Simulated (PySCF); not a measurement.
# One shape, several levels: doublet [Cl2]−

Aim: a comparison of 6 runs (UHF/STO-3G, UB2PLYP/aug-cc-pVTZ, UCAM-B3LYP/aug-cc-pVTZ, UTPSS/aug-cc-pVTZ, USCS-MP2/aug-cc-pVTZ, UCCSD(T)/aug-cc-pVTZ) of doublet [Cl2]−. 

The calculation is run with PySCF 2.14.0.

2 further runs of the same task are left out: 2 set aside as unsound or not needed. Runs told in other sessions of the task aren't counted.

**What is known from experiment.**

Molecular chlorine, $\mathrm{Cl_2}$: measured properties

Chlorine is a diatomic gas under ordinary conditions. The values below are compiled ones from reference works and describe the gaseous molecule.

Spectroscopy gives an equilibrium bond length of $0.1989\ \mathrm{nm}$ [7]. Another compilation has $1.99\ \text{Å}$ [2], and an old value from band spectra is $1.98\ \text{Å}$ [8]. The harmonic constant of the stretching vibration is listed as $559.7\ \mathrm{cm^{-1}}$ [2]. An older spectroscopic value of $564.9\ \mathrm{cm^{-1}}$ [7] is doubtful, since it lies above the usual harmonic constant of about $560\ \mathrm{cm^{-1}}$, and the observed fundamental is lower still.

The spectroscopic dissociation energy $D_0$ is $2.481\ \mathrm{eV}$ [7]. The bond dissociation energy at $298\ \mathrm{K}$, from thermochemical data, is $58.2\ \mathrm{kcal/mol}$ [5], or about $2.5\ \mathrm{eV}$; the same figure is also tabulated simply as the bond energy [6]. The value at $298\ \mathrm{K}$ is expected to exceed $D_0$ by about $0.04\ \mathrm{eV}$, because it includes the thermal enthalpy of the atoms and the molecule. A static calculation without spin-orbit coupling should give a well deeper than $D_0$ by roughly $0.1\ \mathrm{eV}$, about one third of it from zero-point energy and the rest from the spin-orbit lowering of the two free atoms.

The first ionization energy is given as $11.48 \pm 0.01\ \mathrm{eV}$ [1] and as $11.50\ \mathrm{eV}$ [2]. For the electron affinity there are two older values, $2.44\ \mathrm{eV}$ [13] and $2.5\ \mathrm{eV}$ [12]. Both are close to the accepted adiabatic affinity of about $2.4\ \mathrm{eV}$; the vertical affinity is much smaller, as the bond lengthens considerably in the anion.

The mean polarizability volume is $4.50\ \text{Å}^3$ from molar refraction [11]. Other compiled values are $4.6 \times 10^{-30}\ \mathrm{m^3}$ [10] and an older $46.1 \times 10^{-25}\ \mathrm{cm^3}$ [9], which agree with each other at about $4.6\ \text{Å}^3$.

The molar heat capacity of the gas at constant pressure is $34.13\ \mathrm{J\,K^{-1}\,mol^{-1}}$ at $288.15\ \mathrm{K}$ and $1\ \mathrm{atm}$ [4]. At constant volume it is $6.01\ \mathrm{cal\,K^{-1}\,mol^{-1}}$ at room temperature [3], slightly below the usual value of roughly $6.1$ in the same unit.

Sources

[1] a printed reference work, on ionization potentials of molecular species
[2] a printed reference work, on atomic polarizabilities and spectroscopic constants of diatomic molecules
[3] a printed reference work, on kinetic theory and specific heats of gases
[4] a printed reference work, on heat capacities of gases and energy equipartition
[5] a printed reference work, on bond dissociation energies of gaseous molecules
[6] a printed reference work, on lone pairs, electronegativity and diatomic bond energies
[7] a printed reference work, on molecular spectroscopy data for small molecules
[8] a printed reference work, on interatomic potentials and constants of diatomic molecules
[9] a printed reference work, on high-pressure gas chromatography with supercritical mobile phases
[10] a printed reference work, on induced dipole interactions and molecular polarizabilities
[11] a printed reference work, on dipole moments and polarizabilities of small molecules
[12] a printed reference work, on ionization and excitation processes in gas plasmas
[13] a printed reference work, on molecular dipole moments, polarizabilities and electron affinities

The runs below aren't set against these values.

## Step 1: The structure to begin with

[Cl2]−: 2 atoms, total charge -1, spin state doublet. As SMILES of the parent species, `ClCl`. The coordinates come from a GFN2-xTB relaxation. That shape belongs to the parent species and isn't relaxed for this state.

Bond lengths: Cl1–Cl2 2.016 Å.

## Step 2: A single-point energy at UHF/STO-3G (run 1)

The input, job.py:

```python
from pyscf import gto, scf

system = gto.Mole()
system.atom = '''
Cl     1.624881    -0.541047     0.833105
Cl    -1.624881     0.541047    -0.833105
'''
system.verbose = 4
system.unit = 'bohr'
system.spin = 1
system.charge = -1
system.max_memory = 1860
system.basis = 'sto-3g'
system.build()

mf = scf.UHF(system)
mf.conv_tol = 1e-10
mf.kernel()
if not mf.converged:
    mf = mf.newton().run(mf.mo_coeff, mf.mo_occ)

etot = mf.e_tot
print(f'total energy: {etot:.8f} hartree')
```

Command:

```bash
$ OMP_NUM_THREADS=1 python job.py
```

The log of the run:

```text
PySCF version 2.14.0

[INPUT] num. atoms = 2
[INPUT] num. electrons = 35
[INPUT] charge = -1
[INPUT] spin (= nelec alpha-beta = 2S) = 1
[INPUT] symmetry False subgroup None
[INPUT] Mole.unit = bohr
[INPUT] Symbol           X                Y                Z      unit          X                Y                Z       unit  Magmom
[INPUT]  1 Cl     0.859849995657  -0.286309742437   0.440860180304 AA    1.624881000000  -0.541047000000   0.833105000000 Bohr   0.0
[INPUT]  2 Cl    -0.859849995657   0.286309742437  -0.440860180304 AA   -1.624881000000   0.541047000000  -0.833105000000 Bohr   0.0

nuclear repulsion = 75.873834000783
number of shells = 10
number of NR pGTOs = 54
number of NR cGTOs = 18
basis = sto-3g
ecp = {}

******** <class 'pyscf.scf.uhf.UHF'> ********
method = UHF
initial guess = minao
damping factor = 0
level_shift factor = 0
DIIS = <class 'pyscf.scf.diis.CDIIS'>
diis_start_cycle = 1
diis_space = 8
diis_damp = 0
SCF conv_tol = 1e-10
SCF conv_tol_grad = None
SCF max_cycles = 50
direct_scf = True
direct_scf_tol = 1e-13
number electrons alpha = 18  beta = 17
Set gradient conv threshold to 1e-05
init E= -908.477947912756
cycle= 1 E= -908.993476603771  delta_E= -0.516  |g|= 0.0318  |ddm|= 1.71
cycle= 2 E= -908.993703866374  delta_E= -0.000227  |g|= 0.0035  |ddm|= 0.0208
cycle= 3 E= -908.993714713639  delta_E= -1.08e-05  |g|= 0.000707  |ddm|= 0.00653
cycle= 4 E= -908.993715344476  delta_E= -6.31e-07  |g|= 3.6e-06  |ddm|= 0.00206
cycle= 5 E= -908.993715344484  delta_E= -7.96e-12  |g|= 8.68e-09  |ddm|= 6.75e-06
Extra cycle  E= -908.993715344484  delta_E= 4.55e-13  |g|= 1.01e-09  |ddm|= 6.44e-09
converged SCF energy = -908.993715344484  <S^2> = 0.75  2S+1 = 2
total energy: -908.99371534 hartree
```

Wall time 0.71 s (1 thread of Intel Xeon Platinum 8259CL at 2.50GHz (Skylake/Cascade Lake), shared host); peak memory 0.1 GiB.

## Step 3: The energy at UB2PLYP/aug-cc-pVTZ (run 2)

The input, run.py:

```python
from pyscf import gto, dft, mp

mol = gto.M(
    atom=[
    ('Cl', (0.859850, -0.286310, 0.440860)),
    ('Cl', (-0.859850, 0.286310, -0.440860)),
],
    spin=1,
    basis='aug-cc-pvtz',
    max_memory=1860,
    verbose=3,
    charge=-1,
)

myscf = dft.UKS(mol)
myscf.xc = '0.53*HF + 0.47*B88, 0.73*LYP'
myscf.conv_tol = 1e-10
myscf.grids.level = 5
myscf.kernel()
if not myscf.converged:
    myscf = myscf.newton().run(myscf.mo_coeff, myscf.mo_occ)

pt = mp.MP2(myscf, frozen=10).run()
energy = myscf.e_tot + 0.27 * pt.e_corr
print('PT2 part  %.8f' % (0.27 * pt.e_corr))
print('E(%s) = %.9f' % ('B2PLYP', energy))
```

Command:

```bash
$ OMP_NUM_THREADS=1 python run.py
```

The log of the run:

```text
converged SCF energy = -920.051378283786  <S^2> = 0.75586211  2S+1 = 2.0058535
E(UMP2) = -920.549456444541  E_corr = -0.498078160755118
E(SCS-UMP2) = -920.534292896168  E_corr = -0.482914612382458
PT2 part  -0.13448110
E(B2PLYP) = -920.185859387
```

Wall time 14 s (1 thread of Intel Xeon Platinum 8259CL at 2.50GHz (Skylake/Cascade Lake), shared host); peak memory 0.49 GiB.

## Step 4: A single-point energy at UCAM-B3LYP/aug-cc-pVTZ (run 3)

The input, input.py:

```python
from pyscf import gto, dft

mol = gto.M(
    atom='''
Cl     1.624881    -0.541047     0.833105
Cl    -1.624881     0.541047    -0.833105
''',
    unit='bohr',
    max_memory=1860,
    charge=-1,
    basis='aug-cc-pvtz',
    verbose=4,
    spin=1,
)

calc0 = dft.UKS(mol, xc='cam-b3lyp')
calc0.grids.level = 5
calc0.conv_tol = 1e-10
calc0.kernel()
if not calc0.converged:
    calc0 = calc0.newton().run(calc0.mo_coeff, calc0.mo_occ)

e_tot = calc0.e_tot
print('Final energy', e_tot)
```

Command:

```bash
$ OMP_NUM_THREADS=1 python input.py
```

The log of the run:

```text
PySCF version 2.14.0

[INPUT] num. atoms = 2
[INPUT] num. electrons = 35
[INPUT] charge = -1
[INPUT] spin (= nelec alpha-beta = 2S) = 1
[INPUT] symmetry False subgroup None
[INPUT] Mole.unit = bohr
[INPUT] Symbol           X                Y                Z      unit          X                Y                Z       unit  Magmom
[INPUT]  1 Cl     0.859849995657  -0.286309742437   0.440860180304 AA    1.624881000000  -0.541047000000   0.833105000000 Bohr   0.0
[INPUT]  2 Cl    -0.859849995657   0.286309742437  -0.440860180304 AA   -1.624881000000   0.541047000000  -0.833105000000 Bohr   0.0

nuclear repulsion = 75.873834000783
number of shells = 26
number of NR pGTOs = 150
number of NR cGTOs = 100
basis = aug-cc-pvtz
ecp = {}

[... 34 lines left out ...]
WARN: HOMO -0.166167724072981 >= LUMO -0.16616772407298
[... 42 lines left out ...]
converged SCF energy = -920.473353768835  <S^2> = 0.7536128  2S+1 = 2.0036095
Final energy -920.4733537688348
```

Wall time 24 s (1 thread of Intel Xeon Platinum 8259CL at 2.50GHz (Skylake/Cascade Lake), shared host); peak memory 0.49 GiB.

Runs 4 to 5 aren't shown in full; the table further down has their settings and results.

## Step 5: The energy at UCCSD(T)/aug-cc-pVTZ (run 6)

The input, run.py:

```python
from pyscf import gto, cc

mol = gto.Mole()
mol.atom = '''
Cl     0.859850    -0.286310     0.440860
Cl    -0.859850     0.286310    -0.440860
'''
mol.verbose = 3
mol.spin = 1
mol.basis = 'aug-cc-pvtz'
mol.charge = -1
mol.max_memory = 1860
mol.build()

myscf = mol.UHF()
myscf.conv_tol = 1e-10
myscf.kernel()
if not myscf.converged:
    myscf = myscf.newton().run(myscf.mo_coeff, myscf.mo_occ)

mycc = cc.CCSD(myscf, frozen=10)
mycc.kernel()
e_t = mycc.ccsd_t()
e_final = mycc.e_tot + e_t
print(f'total energy: {e_final:.8f} hartree')
```

Command:

```bash
$ OMP_NUM_THREADS=1 python run.py
```

The log of the run:

```text
converged SCF energy = -919.012160897749  <S^2> = 0.76514766  2S+1 = 2.0150907
E(UCCSD) = -919.447527747356  E_corr = -0.4353668496075051
UCCSD(T) correction = -0.0201741062463175
total energy: -919.46770185 hartree
```

Wall time 94 s (1 thread of Intel Xeon Platinum 8259CL at 2.50GHz (Skylake/Cascade Lake), shared host); peak memory 3 GiB.

## Step 6: All runs side by side

```tsv
run	level	frozen core orbitals	integration grid	energy (Eh)	HOMO energy (eV)	LUMO energy (eV)	⟨S²⟩	wall time
1	UHF/STO-3G	–	–	-908.993715	3.23	15.76	0.750	0.71 s
2	UB2PLYP/aug-cc-pVTZ	10	5	-920.185859	0.25	4.50	0.756	14 s
3	UCAM-B3LYP/aug-cc-pVTZ	–	5	-920.473354	-0.04	4.34	0.754	24 s
4	UTPSS/aug-cc-pVTZ	–	5	-920.486640	2.03	2.99	0.752	20 s
5	USCS-MP2/aug-cc-pVTZ	10	–	-919.409735	-1.44	5.55	0.765	4.5 s
6	UCCSD(T)/aug-cc-pVTZ	10	–	-919.467702	-1.44	5.55	0.765	94 s
```

## Step 7: What came out

| quantity | value |
| --- | --- |
| run 6: total energy | -919.46770 Eh |
| run 6: HOMO energy (Hartree–Fock orbitals) (highest over α and β) | -1.44 eV |
| run 6: LUMO energy (Hartree–Fock orbitals) (lowest over α and β) | 5.55 eV |
| run 6: correlation energy (10 core orbitals frozen) | -455.5 mEh |
| run 6: (T) correction | -20.17 mEh |
| run 6: ⟨S²⟩ of the reference determinant | 0.765 |
| run 6: T1 diagnostic | 0.014 |

In words: Totals of different functionals can't be ranked against each other. In runs 1, 2, 4 the HOMO lies above zero, from self-interaction, a short basis or an electron that isn't bound. In run 1 the basis is minimal, so the values are rough. All runs together took 2.6 min, the longest 94 s.
